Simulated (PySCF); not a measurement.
# CsCl (SMILES [Cl][Cs]) at SCS-MP2/def2-TZVPP (core potential)

What is the vertical singlet–triplet gap of CsCl at SCS-MP2/def2-TZVPP (core potential)? The job is set up through a Python script.

The results are computed with PySCF 2.14.0.

7 further runs of the same task are left out: 1 that didn't finish, 6 set aside as unsound or not needed.

**Experimental background.**

The equilibrium Cs–Cl distance is 2.9063 Å by microwave spectroscopy, a compiled value [2]; another compilation gives 2.91 Å [1], which is the same length to fewer decimals. Two compiled bond energies refer to the diatomic molecule: 435 kJ/mol [4], an older figure that later values slightly exceed, and 105 kcal/mol [5], which is about 4 kJ/mol higher. Separation into the ions Cs⁺ and Cl⁻ takes 4.870 eV, a compiled experimental De [3]. This is a different quantity from the energy needed to form neutral atoms, and it is larger by about 0.3 eV, because ionizing caesium costs more than chlorine returns on taking up the electron. The equilibrium distance and De both refer to the potential minimum and can be set directly beside a static calculation, whereas a dissociation energy counted from the vibrational ground state is smaller by the zero-point energy, roughly 0.01 eV.

The compiled electric dipole moments are 10.36 D [1], 10.42 D [7] and 10.5 D [6]. The last is an old value, slightly above the modern one of about 10.4 D. For the quadrupole coupling of the ³⁵Cl nucleus, a magnitude of 3 MHz is compiled [8]; this is a rough, old figure, and later measurements give a smaller coupling, so it indicates only that the coupling is weak and is no test of a calculated field gradient.

Sources

[1] a printed reference work, on dipole moments and bond data of small molecules
[2] a printed reference work, on bond lengths and angles of gas-phase inorganic molecules
[3] a printed reference work, on ionic bond model for alkali halide molecules
[4] a printed reference work, on melting points, boiling points and bond dissociation energies
[5] a printed reference work, on polar covalence and bond energies of gaseous halides
[6] a printed reference work, on ionic character and dipole moments of diatomics
[7] a printed reference work, on bond lengths and dipole moments of small molecules
[8] a printed reference work, on nuclear quadrupole coupling in diatomic halides

This is context; the session makes no direct comparison.

**1. The structure to begin with**

CsCl: 2 atoms, total charge 0, spin state singlet. SMILES: `[Cl][Cs]`. Geometry: the measured bond length.

Bond lengths: Cl1–Cs2 2.906 Å.

**2. A single-point energy at SCS-MP2/def2-TZVPP (core potential)**

job.py reads:

```python
# CsCl
from pyscf import gto, scf, mp

mol = gto.Mole()
mol.atom = 'Cl 0.000000 0.000000 0.000000; Cs 0.000000 0.000000 2.906272'
mol.max_memory = 1860
mol.basis = 'def2-tzvpp'
mol.ecp = {'Cs': 'def2-svp'}
mol.verbose = 3
mol.build()

myscf = scf.RHF(mol)
myscf.conv_tol = 1e-10
myscf.kernel()
if not myscf.converged:
    myscf = myscf.newton().run(myscf.mo_coeff, myscf.mo_occ)

pt = mp.MP2(myscf, frozen=5).run()
e_tot = myscf.e_tot + 1.2 * pt.e_corr_os + pt.e_corr_ss / 3
print('Final energy', e_tot)
```

On the command line:

```
$ OMP_NUM_THREADS=1 python job.py
```

The log of the run:

```text
converged SCF energy = -479.452633120691
E(RMP2) = -479.789776492535  E_corr = -0.337143371843468
E(SCS-RMP2) = -479.782202944535  E_corr = -0.329569823843725
Final energy -479.78220294453513
```

It took 1.2 s on 1 thread of Arm Neoverse V2, shared host; peak memory 0.17 GiB.

**3. The triplet, same level**

geometry.xyz reads:

```xyz
2

Cl     0.000000     0.000000     0.000000
Cs     0.000000     0.000000     2.906272
```

calc.py reads:

```python
from pyscf import gto, mp

mol = gto.M(
    atom='geometry.xyz',
    max_memory=1860,
    verbose=3,
    ecp={'Cs': 'def2-svp'},
    basis='def2-tzvpp',
    spin=2,
)

calc0 = mol.UHF()
calc0.conv_tol = 1e-10
calc0.kernel()
if not calc0.converged:
    calc0 = calc0.newton().run(calc0.mo_coeff, calc0.mo_occ)

pt = mp.MP2(calc0, frozen=5).run()
e_final = calc0.e_tot + 1.2 * pt.e_corr_os + pt.e_corr_ss / 3
print('Final energy', e_final)
```

On the command line:

```
$ OMP_NUM_THREADS=1 python calc.py
```

The log of the run:

```text
WARN: HOMO -0.145812639192869 >= LUMO -0.549536207113773

converged SCF energy = -479.305483680437  <S^2> = 2.0106318  2S+1 = 3.0070795
E(UMP2) = -479.612301857244  E_corr = -0.306818176807363
E(SCS-UMP2) = -479.606037744068  E_corr = -0.300554063631204
Final energy -479.606037744068
```

Wall time 1.8 s (1 thread of Arm Neoverse V2, shared host); peak memory 0.17 GiB.

**4. What came out**

Level: SCS-MP2/def2-TZVPP (core potential), 5 core orbitals frozen.

| quantity | value |
| --- | --- |
| singlet: total energy | -479.78220 Eh |
| singlet: dipole moment (Hartree–Fock density) | 10.82 D |
| singlet: HOMO energy (Hartree–Fock orbitals) | -9.02 eV |
| singlet: LUMO energy (Hartree–Fock orbitals) | -0.17 eV |
| singlet: HOMO–LUMO gap (Hartree–Fock orbitals) | 8.86 eV |
| singlet: correlation energy (5 core orbitals frozen) | -329.6 mEh |
| triplet: total energy | -479.60604 Eh |
| triplet: dipole moment (Hartree–Fock density) | 2.82 D |
| triplet: HOMO energy (Hartree–Fock orbitals) (highest over α and β) | -3.34 eV |
| triplet: LUMO energy (Hartree–Fock orbitals) (lowest over α and β) | -2.26 eV |
| triplet: correlation energy (5 core orbitals frozen) | -300.6 mEh |
| triplet: ⟨S²⟩ of the reference determinant | 2.011 |
| vertical energy of the triplet above the singlet | 4.794 eV |

**Reading.** At this shape the triplet lies 4.79 eV (111 kcal/mol) above the singlet.
